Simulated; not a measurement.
**HF/aug-cc-pVDZ run of GeCl2 (SMILES Cl[Ge]Cl)**

What is the vertical ionisation energy of GeCl2 at HF/aug-cc-pVDZ? 

The results are computed with an electronic-structure code.

36 further runs of the same task are left out: 36 set aside as unsound or not needed.

**Experimental background.**

The values below come from reference works and concern the single bent molecule, in the gas except where a matrix is named.

Gas electron diffraction gives a Ge–Cl bond length of 2.183 Å and a Cl–Ge–Cl angle of 100.3° [2]. Both are thermal averages. Vibrational averaging makes the diffraction distance longer than the equilibrium distance r_e, by roughly 0.01 Å here, so it does not allow a direct test of r_e at the level of thousandths of an ångström.

For the ¹A₁ ground state in the gas, the symmetric stretch ν₁ is 391 cm⁻¹ and the bend ν₂ is 159 cm⁻¹ [3]. Raman spectra of the molecule isolated in solid N₂ at 5 K give ν₁ = 390 cm⁻¹ and ν₃ = 362 cm⁻¹ [4]. The ν₃ value thus belongs to a molecule perturbed by its host and is a looser guide to the free one.

The origin T₀₀ of the transition from ¹A₁ to the triplet ³B₁ lies at 22315.0 cm⁻¹ [3]. It connects vibrational ground levels, so its counterpart is an adiabatic singlet–triplet separation with zero-point energies included, not a vertical excitation.

The enthalpy of formation of the gas from the elements at 298 K is −171 ± 5 kJ/mol [1], which allows a check on energies only to within that margin.

Sources

[1] a printed reference work, on enthalpies of formation of free radicals
[2] a printed reference work, on gas-phase molecular structures, bond lengths and angles
[3] a printed reference work, on spectroscopy of triatomic heavy carbene analogs
[4] a printed reference work, on Raman vibrational frequencies of matrix-isolated small molecules

This is context; the session makes no direct comparison.

### Step 1. The structure to begin with

GeCl2 has 3 atoms, charge 0, and is taken as a singlet. SMILES: `Cl[Ge]Cl`. The coordinates come from a PBE0-D4/def2-TZVP relaxation.

Bond lengths: Cl1–Ge2 2.182 Å, Ge2–Cl3 2.182 Å. Angles: Cl1–Ge2–Cl3 100.0°.

### Step 2. The energy at HF/aug-cc-pVDZ

in.yaml reads:

```yaml
crystal:
  periodic: [false, false, false]
  atoms:
    - {symbol: Cl, position_ang: [-0.065420, -1.681680, 0.422740]}
    - {symbol: Ge, position_ang: [-0.421210, 0.067170, -0.832020]}
    - {symbol: Cl, position_ang: [0.486630, 1.614500, 0.409270]}
basis:
  gaussian:
    orbitals: aug-cc-pVDZ
hamiltonian:
  xc: hf
accuracy: high
output:
  orbitals: {seedname: orbitals}
```

The run is started by

```bash
$ dft run in.yaml --threads 1 --pin off --max-ram 3480MiB --events-out events.jsonl --progress --plain --runs-dir runs
```

The program printed:

```text
Warning: RAYON_NUM_THREADS=1 ignored (pool sized by the plan → 1); use --threads N
Functional definition: HF
  name "HF"
  exchange = exact_x
  correlation = 0
1751 factors; integrals over basis functions are off by at most 4.4e-9 eV
mean field evaluation 1: about -81481.5089 eV, gradient 1.7e1 eV
mean field evaluation 2: about -81481.6678 eV, gradient 1.8e1 eV
mean field evaluation 4: about -81482.8217 eV, gradient 1.3e0 eV
mean field evaluation 8: about -81482.8495 eV, gradient 1.2e-4 eV
mean field evaluation 16: about -81482.8495 eV, gradient 1.3e-8 eV
mean field -81482.84949067 eV, -2994.4394877229 hartree, gradient 1.3e-8 eV, S^2 0.000000; 0 other end points of the search recorded, 0 dependent functions left out
reference -81482.84949067 eV, -2994.4394877229 hartree; 33, 33 occupied and 57, 57 virtual orbitals, 1751 factors
Total energy: -81482.84949067 eV, -2994.4394877229 hartree
```

Wall time 3.3 s (1 thread of Arm Neoverse V2, shared host); peak memory 0.27 GiB.

### Step 3. The doublet cation at the same level

input.yaml reads:

```yaml
crystal:
  periodic: [false, false, false]
  atoms:
    - symbol: Cl
      position_ang: [-0.065420, -1.681680, 0.422740]
    - symbol: Ge
      position_ang: [-0.421210, 0.067170, -0.832020]
    - symbol: Cl
      position_ang: [0.486630, 1.614500, 0.409270]
basis:
  gaussian: {orbitals: aug-cc-pVDZ}
total_charge: 1
hamiltonian: {xc: hf}
magnetization: {spin_polarized: true, initial_magnetization: 1}
accuracy: high
output: {orbitals: {seedname: orbitals}}
```

The run is started by

```bash
$ dft run input.yaml --threads 1 --pin off --max-ram 3480MiB --events-out events.jsonl --progress --plain --runs-dir runs
```

The program printed:

```text
Warning: RAYON_NUM_THREADS=1 ignored (pool sized by the plan → 1); use --threads N
[... 4 set-up lines as earlier in the session ...]
1753 factors; integrals over basis functions are off by at most 4.4e-9 eV
mean field evaluation 1: about -81469.7506 eV, gradient 2.0e1 eV
mean field evaluation 2: about -81469.7564 eV, gradient 2.0e1 eV
mean field evaluation 4: about -81473.0516 eV, gradient 2.1e0 eV
mean field evaluation 8: about -81473.1443 eV, gradient 1.3e-3 eV
mean field evaluation 16: about -81471.8017 eV, gradient 5.5e-1 eV
mean field evaluation 32: about -81469.7490 eV, gradient 2.0e1 eV
mean field -81473.14434622 eV, -2994.0828302428 hartree, gradient 1.8e-8 eV, S^2 0.789027; 0 other end points of the search recorded, 0 dependent functions left out
reference -81473.14434622 eV, -2994.0828302428 hartree; 33, 32 occupied and 57, 58 virtual orbitals, 1753 factors
Total energy: -81473.14434622 eV, -2994.0828302428 hartree
```

Run time: 6 s. Hardware: 1 thread of Arm Neoverse V2, shared host; peak memory 0.37 GiB.

### Step 4. Results

At HF/aug-cc-pVDZ:

| quantity | value |
| --- | --- |
| singlet GeCl2: total energy | -2994.43949 Eh |
| singlet GeCl2: HOMO energy | -10.59 eV |
| singlet GeCl2: LUMO energy | -0.24 eV |
| singlet GeCl2: HOMO–LUMO gap | 10.35 eV |
| doublet cation: total energy | -2994.08283 Eh |
| doublet cation: HOMO energy (highest over α and β) | -18.21 eV |
| doublet cation: LUMO energy (lowest over α and β) | -8.85 eV |
| doublet cation: ⟨S²⟩ | 0.789 |
| vertical ionisation energy (to the doublet cation) | 9.705 eV |

What this shows: Removing an electron at fixed nuclei costs 9.71 eV (936 kJ/mol). The negative HOMO energy of the first species, 10.59 eV, lies 0.89 eV above that difference.
